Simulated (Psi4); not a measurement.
# MgF2 (SMILES [F][Mg][F]) at BHLYP/cc-pVTZ

What is the energy change on altering one bond length of MgF2 at BHLYP/cc-pVTZ? Input form: a Python script.

The calculation is run with Psi4 1.11.

6 further runs of the same task are left out: 6 that didn't finish.

**Experimental background.**

All the values below are compiled ones from reference works, and they serve as general checks rather than fine tests.

The standard enthalpy of formation of the gas from the elements is given as −723.5 kJ/mol [1]. An older compiled value, −182.9 kcal/mol at 298.15 K [2], is about 40 kJ/mol more negative. The first is the better reference, since it lies close to the modern value of about −174 kcal/mol and the second does not.

The mean Mg–F bond energy is listed as 131.3 kcal/mol [5]. This is half the energy of separating the molecule into atoms, not the energy needed to remove the first fluorine. It is also an old figure, some 8 kcal/mol above what modern thermochemistry gives.

The Mg–F bond length is 177 pm in the isolated molecule [6], an older value from electron diffraction at high temperature. It is suited only to a check to within a few picometres, and thermal motion makes it longer than the calculated equilibrium distance.

Two sets of vibrational frequencies refer to molecules held in a matrix. One, listed for a linear molecule, has the symmetric stretch at 550, the bend at 249 and the antisymmetric stretch at 842 cm⁻¹ [3]. The other, listed for a bent molecule, has 477, 240 and 840 cm⁻¹ [4]. The bent geometry, the 477 cm⁻¹ assignment and the assignment of the bend have all been disputed, so the antisymmetric stretch is the most useful of the three for comparison. Anharmonicity and the interaction with the matrix both tend to place its observed band below the harmonic frequency calculated for the free molecule.

Sources

[1] a printed reference work, on thermodynamic data and electrode potentials of magnesium compounds
[2] a printed reference work, on thermodynamic tables of gaseous halides and elements
[3] a printed reference work, on vibrational frequencies of triatomic metal halide molecules
[4] a printed reference work, on vibrational frequencies of triatomic metal halides
[5] a printed reference work, on polar covalence and bond energies of gaseous halides
[6] a printed reference work, on bonding and geometry of period 3 fluorides

The runs below aren't set against these values.

## 1. The molecule

MgF2 has 3 atoms, charge 0, and is taken as a singlet. SMILES: `[F][Mg][F]`. Geometry: relaxed at PBE0-D4/def2-TZVP.

Bond lengths: F1–Mg2 1.746 Å, Mg2–F3 1.746 Å. Angles: F1–Mg2–F3 180.0°.

## 2. Energy and gradient at BHLYP/cc-pVTZ

Input file job.py:

```python
import psi4

psi4.set_memory('1600 MB')
psi4.set_num_threads(1)
psi4.core.set_output_file('psi4.out', False)

geom = psi4.geometry("""
F     -2.67358452     1.38857076    -1.32432007
Mg    -0.00680301    -0.04081808    -0.00831479
F      2.65978952    -1.47020692     1.30750151
units au
symmetry c1
no_reorient
no_com
""")

psi4.set_options({
    'basis': 'cc-pVTZ',
    'puream': True,
    'e_convergence': 1e-09,
    'd_convergence': 1e-08,
    'scf_type': 'pk',
    'dft_radial_points': 99,
    'dft_spherical_points': 590,
})

e_tot, wfn = psi4.gradient("bhhlyp", return_wfn=True)
psi4.oeprop(wfn, "WIBERG_LOWDIN_INDICES", "MULLIKEN_CHARGES", "LOWDIN_CHARGES", title="BHHLYP")
print('gradient / Eh bohr^-1')
print(e_tot.np.round(6))
print(f'energy = {wfn.energy():.10f} Eh')
```

Run with:

```sh
$ python job.py
```

psi4.out:

```text
[...]
  Running in c1 symmetry.
[...]
  Nuclear repulsion =   77.741575537541536
[...]
  Multiplicity = 1
[...]
  Nalpha       = 15
  Nbeta        = 15
[...]
    Number of basis functions: 94
[...]
   @RKS iter   1:  -399.70778515723475   -8.70311e-01   8.38899e-03 DIIS/ADIIS
[...]
   @RKS iter  10:  -399.90969480568907   -1.87583e-12   1.66481e-09 DIIS
[...]
    Orbital Energies [Eh]
    ---------------------
    Doubly Occupied:
       1A    -47.709403     2A    -25.215637     3A    -25.215624
       4A     -3.397432     5A     -2.060416     6A     -2.060416
       7A     -2.055322     8A     -1.241079     9A     -1.235240
      10A     -0.481162    11A     -0.460508    12A     -0.446992
      13A     -0.446992    14A     -0.444236    15A     -0.444236
[...]
  @RKS Final Energy:  -399.90969480568907
   => Energetics <=
    Nuclear Repulsion Energy =             77.7415755375415358
    One-Electron Energy =                -715.5433537254870089
    Two-Electron Energy =                 257.2859183052354410
    DFT Exchange-Correlation Energy =     -19.3938349229790070
    Empirical Dispersion Energy =           0.0000000000000000
    VV10 Nonlocal Energy =                  0.0000000000000000
    Total Energy =                       -399.9096948056890710
[...]
 Multipole Moments:
 ------------------------------------------------------------------------------------
     Multipole            Electronic (a.u.)      Nuclear  (a.u.)        Total (a.u.)
 ------------------------------------------------------------------------------------
 L = 1.  Multiply by 2.5417464519 to convert [e a0] to [Debye]
 Dipole X            :          0.2059359           -0.2057911            0.0001448
 Dipole Y            :          1.2245380           -1.2245424           -0.0000044
 Dipole Z            :          0.2512851           -0.2511445            0.0001406
 Magnitude           :                                                    0.0002019
[...]
  -Total Gradient:
     Atom            X                  Y                   Z
    ------   -----------------  -----------------  -----------------
       1       -0.003429676193     0.001837946740    -0.001692811669
       2        0.000041348964    -0.000021313461     0.000021207686
       3        0.003388360524    -0.001816634211     0.001671636394
[...]
  Mulliken Charges: (a.u.)
   Center  Symbol    Alpha    Beta     Spin     Total
       1     F     4.74821  4.74821  0.00000 -0.49642
       2    MG     5.50361  5.50361  0.00000  0.99279
       3     F     4.74819  4.74819  0.00000 -0.49637
   Total alpha = 15.00000, Total beta = 15.00000, Total charge =  0.00000
  Lowdin Charges: (a.u.)
   Center  Symbol    Alpha    Beta     Spin     Total
       1     F     4.53721  4.53721  0.00000 -0.07442
       2    MG     5.92562  5.92562  0.00000  0.14876
       3     F     4.53717  4.53717  0.00000 -0.07434
[...]
```

On the terminal:

```text
gradient / Eh bohr^-1
[[-3.430e-03  1.838e-03 -1.693e-03]
 [ 4.100e-05 -2.100e-05  2.100e-05]
 [ 3.388e-03 -1.817e-03  1.672e-03]]
energy = -399.9096948057 Eh
```

Run time: 18 s. Hardware: 1 thread of Intel Xeon 6975P-C (Granite Rapids), shared host; peak memory 1.1 GiB.

## 3. The distorted shape, same level

Input file run.py:

```python
import psi4

psi4.set_memory('1600 MB')
psi4.set_num_threads(1)
psi4.core.set_output_file('output.dat', False)

m = psi4.geometry("""
0 1
F     -2.543725     1.339901    -1.257903
Mg    -0.003600    -0.021600    -0.004400
F      1.407500    -0.778000     0.691900
units angstrom
symmetry c1
no_reorient
no_com
""")

options = {'basis': 'cc-pVTZ', 'puream': True, 'e_convergence': 1e-09, 'd_convergence': 1e-08, 'scf_type': 'pk', 'dft_radial_points': 99, 'dft_spherical_points': 590}
psi4.set_options(options)

E, wfn = psi4.gradient("BHHLYP", molecule=m, return_wfn=True)
psi4.oeprop(wfn, "MULLIKEN_CHARGES", "QUADRUPOLE", "LOWDIN_CHARGES", title="BHHLYP")
print('gradient / Eh bohr^-1')
print(E.np.round(6))
print(f'energy = {wfn.energy():.10f} Eh')
for k, v in sorted(psi4.core.scalar_variables().items()):
    print(f'{k:45s} {v:18.10f}')
```

Run with:

```sh
$ python run.py
```

output.dat, cut to the lines that bear on the results:

```text
[...]
  Running in c1 symmetry.
[...]
  Nuclear repulsion =   59.687050168107191
[...]
  Multiplicity = 1
[...]
  Nalpha       = 15
  Nbeta        = 15
[...]
    Number of basis functions: 94
[...]
   @RKS iter   1:  -399.49369615104126   -8.02553e-01   8.82458e-03 DIIS/ADIIS
[...]
   @RKS iter  12:  -399.74703450353059   -2.16005e-12   3.82991e-09 DIIS
[...]
  @RKS Final Energy:  -399.74703450353059
   => Energetics <=
    Nuclear Repulsion Energy =             59.6870501681071914
    One-Electron Energy =                -678.8113043038185879
    Two-Electron Energy =                 238.7047089757746505
    DFT Exchange-Correlation Energy =     -19.3274893435938218
    Empirical Dispersion Energy =           0.0000000000000000
    VV10 Nonlocal Energy =                  0.0000000000000000
    Total Energy =                       -399.7470345035305854
[...]
  -Total Gradient:
     Atom            X                  Y                   Z
    ------   -----------------  -----------------  -----------------
       1       -0.040007896612     0.021444012356    -0.019743249000
       2        0.029408826015    -0.015762293965     0.014513417418
       3        0.010601337953    -0.005682918008     0.005230965305
[...]
 Multipole Moments:
 ------------------------------------------------------------------------------------
     Multipole            Electronic (a.u.)      Nuclear  (a.u.)        Total (a.u.)
 ------------------------------------------------------------------------------------
 L = 1.  Multiply by 2.5417464519 to convert [e a0] to [Debye]
 Dipole X            :         21.0796449          -19.4060228            1.6736221
 Dipole Y            :         -9.9637224            9.0667340           -0.8969884
 Dipole Z            :         10.5520592           -9.7260934            0.8259657
 Magnitude           :                                                    2.0707049
 L = 2.  Multiply by 1.3450342976 to convert [e a0^2] to [Debye ang]
 Quadrupole XX       :       -303.0755724          271.6312380          -31.4443344
 Quadrupole XY       :        155.1966296         -144.7332539           10.4633757
[...]
  Mulliken Charges: (a.u.)
   Center  Symbol    Alpha    Beta     Spin     Total
[...]
```

Standard output:

```text
gradient / Eh bohr^-1
[[-0.040008  0.021444 -0.019743]
 [ 0.029409 -0.015762  0.014513]
 [ 0.010601 -0.005683  0.005231]]
energy = -399.7470345035 Eh
CURRENT ENERGY                                   -399.7470345035
CURRENT REFERENCE ENERGY                         -399.7470345035
DD SOLVATION ENERGY                                 0.0000000000
DFT FUNCTIONAL TOTAL ENERGY                      -399.7470345035
DFT TOTAL ENERGY                                 -399.7470345035
DFT VV10 ENERGY                                     0.0000000000
DFT XC ENERGY                                     -19.3274893436
GRID ELECTRONS ALPHA                               14.9999993011
GRID ELECTRONS BETA                                14.9999993011
GRID ELECTRONS TOTAL                               29.9999986021
NUCLEAR REPULSION ENERGY                           59.6870501681
ONE-ELECTRON ENERGY                              -678.8113043038
PCM POLARIZATION ENERGY                             0.0000000000
PE ENERGY                                           0.0000000000
SCF ITERATION ENERGY                             -399.7470345035
SCF ITERATIONS                                     12.0000000000
SCF TOTAL ENERGY                                 -399.7470345035
TWO-ELECTRON ENERGY                               238.7047089758
XC GRID RADIAL POINTS                              99.0000000000
XC GRID SPHERICAL POINTS                          590.0000000000
XC GRID TOTAL POINTS                           169824.0000000000
```

Run time: 19 s. Hardware: 1 thread of Intel Xeon 6975P-C (Granite Rapids), shared host; peak memory 1.1 GiB.

## 4. What came out

Level: BHLYP/cc-pVTZ.

```
                                                          quantity          value
                                         first shape: total energy  -399.90969 Eh
                                        first shape: dipole moment         0.00 D
                                          first shape: HOMO energy      -12.09 eV
                                          first shape: LUMO energy       -1.22 eV
                                        first shape: HOMO–LUMO gap       10.87 eV
                             first shape: largest force on an atom     0.218 eV/Å
                                     distorted shape: total energy  -399.74703 Eh
                                    distorted shape: dipole moment         5.26 D
                                      distorted shape: HOMO energy       -8.49 eV
                                      distorted shape: LUMO energy       -3.58 eV
                                    distorted shape: HOMO–LUMO gap        4.91 eV
                         distorted shape: largest force on an atom     2.545 eV/Å
energy change with the F1–Mg2 bond stretched from 1.746 to 3.143 Å       4.426 eV
```

**Reading.** With the F1–Mg2 bond stretched from 1.746 to 3.143 Å the energy rises by 4.43 eV (427 kJ/mol). The first shape isn't relaxed at this level, so the change isn't measured from a minimum. Mulliken charges (first shape) run from -0.50 on F1 to +0.99 on Mg2; they depend strongly on the basis.
